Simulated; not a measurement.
# CaSe: LDA, GGA and meta-GGA on one cell, part 2 of 2

Aim: hold the geometry of CaSe and change the functional (LDA, PBEsol, r²SCAN), with LAPW and PAW, to see how pressure and electronic structure move. Some runs scale the volume too.

Several functionals; a cell built from a prototype (rocksalt type), not taken from measurement. The steps go on from the part before.

### Step 10. r²SCAN, LAPW

input.yaml reads:

```yaml
crystal:
  lattice:
    - [0.0, 2.9789653787, 2.9789653787]
    - [2.9789653787, 0.0, 2.9789653787]
    - [2.9789653787, 2.9789653787, 0.0]
  atoms:
    - { symbol: Ca, position: [0.0, 0.0, 0.0] }
    - { symbol: Se, position: [0.5, 0.5, 0.5] }
kpoints:
  mp_grid: { grid: [12, 12, 12] }
  band_path:
    path:
      - [0.0, 0.0, 0.0]
      - [0.5, 0.0, 0.5]
      - [0.625, 0.25, 0.625]
      - [0.375, 0.375, 0.75]
      - [0.0, 0.0, 0.0]
      - [0.5, 0.5, 0.5]
      - [0.5, 0.25, 0.75]
      - [0.5, 0.0, 0.5]
    npoints: 5
scf:
  occupations: { method: fermi_dirac, width: 0.03 }
hamiltonian:
  xc: r2scan
  pseudopotentials: { kind: all_electron, lapw: { basis_error: 0.001 } }
output:
  forces: true
  stress: true
  eigenvalues: true
```

Standard output, cut to the lines that bear on the results:

```text
LAPW: plane waves up to 6.628 Å⁻¹, error target 1.0e-3 eV per atom; small_component_spin mean_spin; Ca in spheres of 1.483 Å, 10 of its electrons in bands, Dirac shells []; Se in spheres of 1.496 Å, 24 of its electrons in bands, Dirac shells []
[...]
Pseudopotentials: kind: all_electron
Pseudopotential: Ca, LAPW, valence charge 10, Koelling and Harmon's equation, gaussian nucleus
Pseudopotential: Se, LAPW, valence charge 24, Koelling and Harmon's equation, gaussian nucleus
Functional definition: r2SCAN
[...]
Crystal: 2 atoms, lattice volume = 52.872 Å³
Basis set: ecut = 167.362854349974 eV, 259 PW (Γ), exchange–correlation at level 3
Bands: 21, of which v1, the nominal top of the filled ones, is band 17 counted from 1 (16 counted from 0)
Symmetry: 48 space group operations
Space group: Fm-3m (ITA 225), of the structure as read, at distance tolerance 3.8e-5 Å
k-points: 72 of 1728
[...]
the search or the solves at the SCF's close seem to have found levels that the self-consistency loop had missed (the run counts 1). By its estimate they hold under 1e-12 electrons; where the run keeps them, the occupations were computed again with them
NSCF: frozen V_eff on 36 k-points
SCF converged after 7 iterations
Free energy (F): -84661.487072 eV
[...]
E sigma→0 (E₀):  -84661.487072 eV
Fermi energy:    8.339003 eV
[...]
--- Forces (eV/Å), atoms counted from 1 ---
  atom   1  Ca    -0.00000000     0.00000000     0.00000000
  atom   2  Se     0.00000000    -0.00000000     0.00000000
[...]
--- Stress (GPa, compression-positive) ---
       -0.600034       0.000000       0.000000
        0.000000      -0.600034       0.000000
        0.000000       0.000000      -0.600034
  P = ⅓ Tr σ = -0.6000 GPa (-6.000 kbar)
--- Band table (eV; the first three rows and the last of 72) ---
[... band rows left out ...]
[...]
```

Wall time 14 s (1 thread, shared host).

In short: pressure -0.60 GPa; gap 2.55 eV, indirect from Γ to X.

### Step 11. r²SCAN, PAW

input.yaml: that of step 10 with these lines changed.

```diff
@@ -25,3 +25,3 @@
   xc: r2scan
-  pseudopotentials: { kind: all_electron, lapw: { basis_error: 0.001 } }
+  pseudopotentials: { kind: paw }
 output:
@@ -30 +30,2 @@
   eigenvalues: true
+  efg: { contact_densities: true }
```

Standard output, cut to the lines that bear on the results:

```text
[...]
[... 1 set-up line as earlier in the session ...]
Pseudopotential: Ca, paw, valence charge 10, recommended cutoff 500 eV (meta_gga)
Pseudopotential: Se, paw, valence charge 16, recommended cutoff 500 eV (meta_gga)
[... 1 set-up line as earlier in the session ...]
[...]
Crystal: 2 atoms, lattice volume = 52.872 Å³
Basis set: ecut = 500 eV, 1363 PW (Γ), exchange–correlation on 128×128×128 points (64 copies of the dense FFT grid, shifted against one another)
Bands: 17, of which v1, the nominal top of the filled ones, is band 13 counted from 1 (12 counted from 0)
[... 2 set-up lines as earlier in the session ...]
k-points: 72 of 1728
[...]
SCF iter   1: F=—  HF=-7304.413493 eV  |F-HF|=—  |Δ(HF+E_count)|=         —  Δρ=5.64e-3  dr2=2.56e-2  dr2_τ=8.65e-3  ethr=1.77e-3  ⟨swp⟩=7.1  Hψ=7413  notcnv=0
[...]
  atom   1  Ca    -0.00000000     0.00000000    -0.00000000
  atom   2  Se     0.00000000    -0.00000000     0.00000000
[...]
--- Stress (GPa, compression-positive) ---
       -0.597014      -0.000000      -0.000000
        0.000000      -0.597014      -0.000000
        0.000000      -0.000000      -0.597014
  P = ⅓ Tr σ = -0.5970 GPa (-5.970 kbar)
--- PAW observables at the nuclei: V_zz in 10²¹ V/m², potentials from the cell's mean, atoms counted from 1 ---
  atom   1  Ca V_zz =    +0.000000   η = 0.0000   by run symmetry: forbidden
            electrostatic potential = -2213.071916 V   contact ρ = 41203.728237 e/Å³
  atom   2  Se V_zz =    +0.000000   η = 0.0000   by run symmetry: forbidden
            electrostatic potential = -4710.398646 V   contact ρ = 262645.157172 e/Å³
--- Band table (eV; the first three rows and the last of 72) ---
  k-point 0: bands = ["-39.9203", "-39.9203", "-39.9145", "-39.9145", "-39.9145", "-34.8083", "-14.9117", "-14.9117", "-14.9117", "-5.5452", "6.5688", "6.5688", "6.5688", "10.5859", "10.7962", "10.7962", "10.7962"]
[...]
```

Run time: 14 s. Hardware: 1 thread, shared host.

This run gives: pressure -0.60 GPa; gap 2.54 eV, indirect from Γ to X.

### Step 12. r²SCAN, LAPW, volume × 1.04

input.yaml reads:

```yaml
crystal:
  lattice:
    - [0.0, 3.0181667871, 3.0181667871]
    - [3.0181667871, 0.0, 3.0181667871]
    - [3.0181667871, 3.0181667871, 0.0]
  atoms:
    - { symbol: Ca, position: [0.0, 0.0, 0.0] }
    - { symbol: Se, position: [0.5, 0.5, 0.5] }
kpoints:
  mp_grid: { grid: [12, 12, 12] }
scf:
  occupations: { method: fermi_dirac, width: 0.03 }
hamiltonian:
  xc: r2scan
  pseudopotentials: { kind: all_electron, lapw: { basis_error: 0.001 } }
output:
  forces: true
  stress: true
  eigenvalues: true
```

Standard output, cut to the lines that bear on the results:

```text
LAPW: plane waves up to 6.513 Å⁻¹, error target 1.0e-3 eV per atom; small_component_spin mean_spin; Ca in spheres of 1.504 Å, 10 of its electrons in bands, Dirac shells []; Se in spheres of 1.514 Å, 24 of its electrons in bands, Dirac shells []
[...]
[... 4 set-up lines as earlier in the session ...]
[...]
Crystal: 2 atoms, lattice volume = 54.987 Å³
Basis set: ecut = 161.61685569779954 eV, 259 PW (Γ), exchange–correlation at level 3
Bands: 21, of which v1, the nominal top of the filled ones, is band 17 counted from 1 (16 counted from 0)
[... 2 set-up lines as earlier in the session ...]
k-points: 72 of 1728
[...]
SCF iter   7: F=-84661.466867 eV  HF=-84661.466867 eV  |F-HF|=3.04e-9  |Δ(HF+E_count)|=   5.28e-7  Δρ=1.09e-6  dr2=6.51e-10  dr2_τ=4.35e-10  ethr=2.69e-10  ⟨swp⟩=3.0  Hψ=4968  notcnv=0
[...]
the search or the solves at the SCF's close seem to have found levels that the self-consistency loop had missed (the run counts 2). By its estimate they hold under 1e-12 electrons; where the run keeps them, the occupations were computed again with them
SCF converged after 7 iterations
Free energy (F): -84661.466867 eV
[...]
E sigma→0 (E₀):  -84661.466867 eV
Fermi energy:    7.930185 eV
[...]
--- Forces (eV/Å), atoms counted from 1 ---
  atom   1  Ca    -0.00000000     0.00000000     0.00000000
  atom   2  Se     0.00000000    -0.00000000    -0.00000000
[...]
--- Stress (GPa, compression-positive) ---
       -2.388142       0.000000       0.000000
        0.000000      -2.388142       0.000000
        0.000000       0.000000      -2.388142
  P = ⅓ Tr σ = -2.3881 GPa (-23.881 kbar)
--- Band table (eV; the first three rows and the last of 72) ---
[... band rows left out ...]
[...]
```

It took 12 s on 1 thread, shared host.

Result: pressure -2.39 GPa; gap on the k mesh 2.63 eV.

### Step 13. r²SCAN, PAW, volume × 1.04

input.yaml: that of step 12 with these lines changed.

```diff
@@ -14,3 +14,3 @@
   xc: r2scan
-  pseudopotentials: { kind: all_electron, lapw: { basis_error: 0.001 } }
+  pseudopotentials: { kind: paw }
 output:
@@ -19 +19,2 @@
   eigenvalues: true
+  efg: { contact_densities: true }
```

Standard output, cut to the lines that bear on the results:

```text
[...]
[... 4 set-up lines as earlier in the session ...]
[...]
Crystal: 2 atoms, lattice volume = 54.987 Å³
Basis set: ecut = 500 eV, 1411 PW (Γ), exchange–correlation on 128×128×128 points (64 copies of the dense FFT grid, shifted against one another)
Bands: 17, of which v1, the nominal top of the filled ones, is band 13 counted from 1 (12 counted from 0)
[... 2 set-up lines as earlier in the session ...]
k-points: 72 of 1728
[...]
SCF iter   1: F=—  HF=-7304.397591 eV  |F-HF|=—  |Δ(HF+E_count)|=         —  Δρ=5.51e-3  dr2=2.58e-2  dr2_τ=7.80e-3  ethr=1.77e-3  ⟨swp⟩=7.1  Hψ=7432  notcnv=0
[...]
  atom   1  Ca    -0.00000000     0.00000000    -0.00000000
  atom   2  Se     0.00000000     0.00000000    -0.00000000
[...]
--- Stress (GPa, compression-positive) ---
       -2.385525      -0.000000      -0.000000
        0.000000      -2.385525      -0.000000
       -0.000000       0.000000      -2.385525
  P = ⅓ Tr σ = -2.3855 GPa (-23.855 kbar)
--- PAW observables at the nuclei: V_zz in 10²¹ V/m², potentials from the cell's mean, atoms counted from 1 ---
  atom   1  Ca V_zz =    -0.000000   η = 0.0000   by run symmetry: forbidden
            electrostatic potential = -2212.452361 V   contact ρ = 41203.621849 e/Å³
  atom   2  Se V_zz =    +0.000000   η = 0.0000   by run symmetry: forbidden
            electrostatic potential = -4709.959408 V   contact ρ = 262645.605140 e/Å³
--- Band table (eV; the first three rows and the last of 72) ---
  k-point 0: bands = ["-40.3225", "-40.3225", "-40.3172", "-40.3172", "-40.3172", "-35.3703", "-15.4660", "-15.4660", "-15.4660", "-5.8454", "6.1372", "6.1372", "6.1372", "9.9333", "10.3683", "10.3683", "10.3683"]
[...]
```

It took 11 s on 1 thread, shared host.

Result: pressure -2.39 GPa; gap on the k mesh 2.63 eV.

### Step 14. Functionals side by side

| run | pressure (GPa) | gap on the k mesh (eV) | SCF cycles, all passes |
| --- | --- | --- | --- |
| LDA, LAPW | -4.09 | 1.93 | 7 |
| LDA, PAW | -4.09 | 1.93 | 6 |
| LDA, LAPW, volume × 1.04 | -5.50 | 2.01 | 7 |
| LDA, PAW, volume × 1.04 | -5.50 | 2.01 | 6 |
| PBEsol, LAPW | -2.15 | 1.99 | 7 |
| PBEsol, PAW | -2.15 | 1.99 | 6 |
| PBEsol, LAPW, volume × 0.96 | -0.24 | 1.89 | 7 |
| PBEsol, PAW, volume × 0.96 | -0.24 | 1.89 | 6 |
| r²SCAN, LAPW | -0.60 | 2.55 | 7 |
| r²SCAN, PAW | -0.60 | 2.54 | 6 |
| r²SCAN, LAPW, volume × 1.04 | -2.39 | 2.63 | 7 |
| r²SCAN, PAW, volume × 1.04 | -2.39 | 2.63 | 6 |

Highest filled and lowest empty level at the labelled points (eV from each run's valence-band top):

| point | LDA top | LDA bottom | PBEsol top | PBEsol bottom | r²SCAN top | r²SCAN bottom |
| --- | --- | --- | --- | --- | --- | --- |
| Γ | 0.00 | 2.97 | 0.00 | 3.07 | 0.00 | 4.02 |
| X | -0.92 | 1.93 | -0.92 | 1.99 | -0.93 | 2.55 |
| U | -1.09 | 3.14 | -1.09 | 3.21 | -1.09 | 3.79 |
| K | -1.09 | 3.14 | -1.09 | 3.21 | -1.09 | 3.79 |
| Γ | 0.00 | 2.97 | 0.00 | 3.07 | 0.00 | 4.02 |
| L | -1.18 | 4.33 | -1.16 | 4.35 | -1.14 | 5.08 |
| W | -1.66 | 4.24 | -1.65 | 4.33 | -1.62 | 4.92 |
| X | -0.92 | 1.93 | -0.92 | 1.99 | -0.93 | 2.55 |

### Step 15. Outcome

This closing draws on all 2 parts.

| quantity | value |
| --- | --- |
| pressure, LDA (LAPW) | -4.09 GPa |
| pressure, PBEsol (LAPW) | -2.15 GPa |
| pressure, r²SCAN (LAPW) | -0.60 GPa |
| pressure, LDA, LAPW, volume × 1.04 | -5.50 GPa |
| pressure, PBEsol, LAPW, volume × 0.96 | -0.24 GPa |
| pressure, r²SCAN, LAPW, volume × 1.04 | -2.39 GPa |
| gap, LDA | 1.93 eV |
| gap, PBEsol | 1.99 eV |
| gap, r²SCAN | 2.55 eV |

**Reading.** LAPW pressures run LDA (-4.1 GPa) < PBEsol (-2.2 GPa) < r²SCAN (-0.6 GPa); a lower pressure means a smaller equilibrium volume. Gaps: LDA 1.93, PBEsol 1.99, r²SCAN 2.55 eV. These are Kohn-Sham gaps; semilocal ones mostly lie below the measured gap. For LDA: A measured gap of CaSe is 3.85 eV (indirect; 2 K; a printed reference work, monograph, original work of 1988); the calculated 1.93 eV misses it by -49.9 %. Semilocal functionals fall short of gaps. The calculation has no temperature and no excitons, and leaves out spin-orbit coupling. The other levels miss it by -48 % (PBEsol), -34 % (r²SCAN). A straight line through the two PBEsol volumes puts zero pressure near 25.25 Å³/atom. A straight line through the two r²SCAN volumes puts zero pressure near 26.08 Å³/atom. Over the pairs set side by side here (LDA, LDA, PBEsol, PBEsol, r²SCAN, r²SCAN), PAW stays within 0.01 GPa of LAPW.
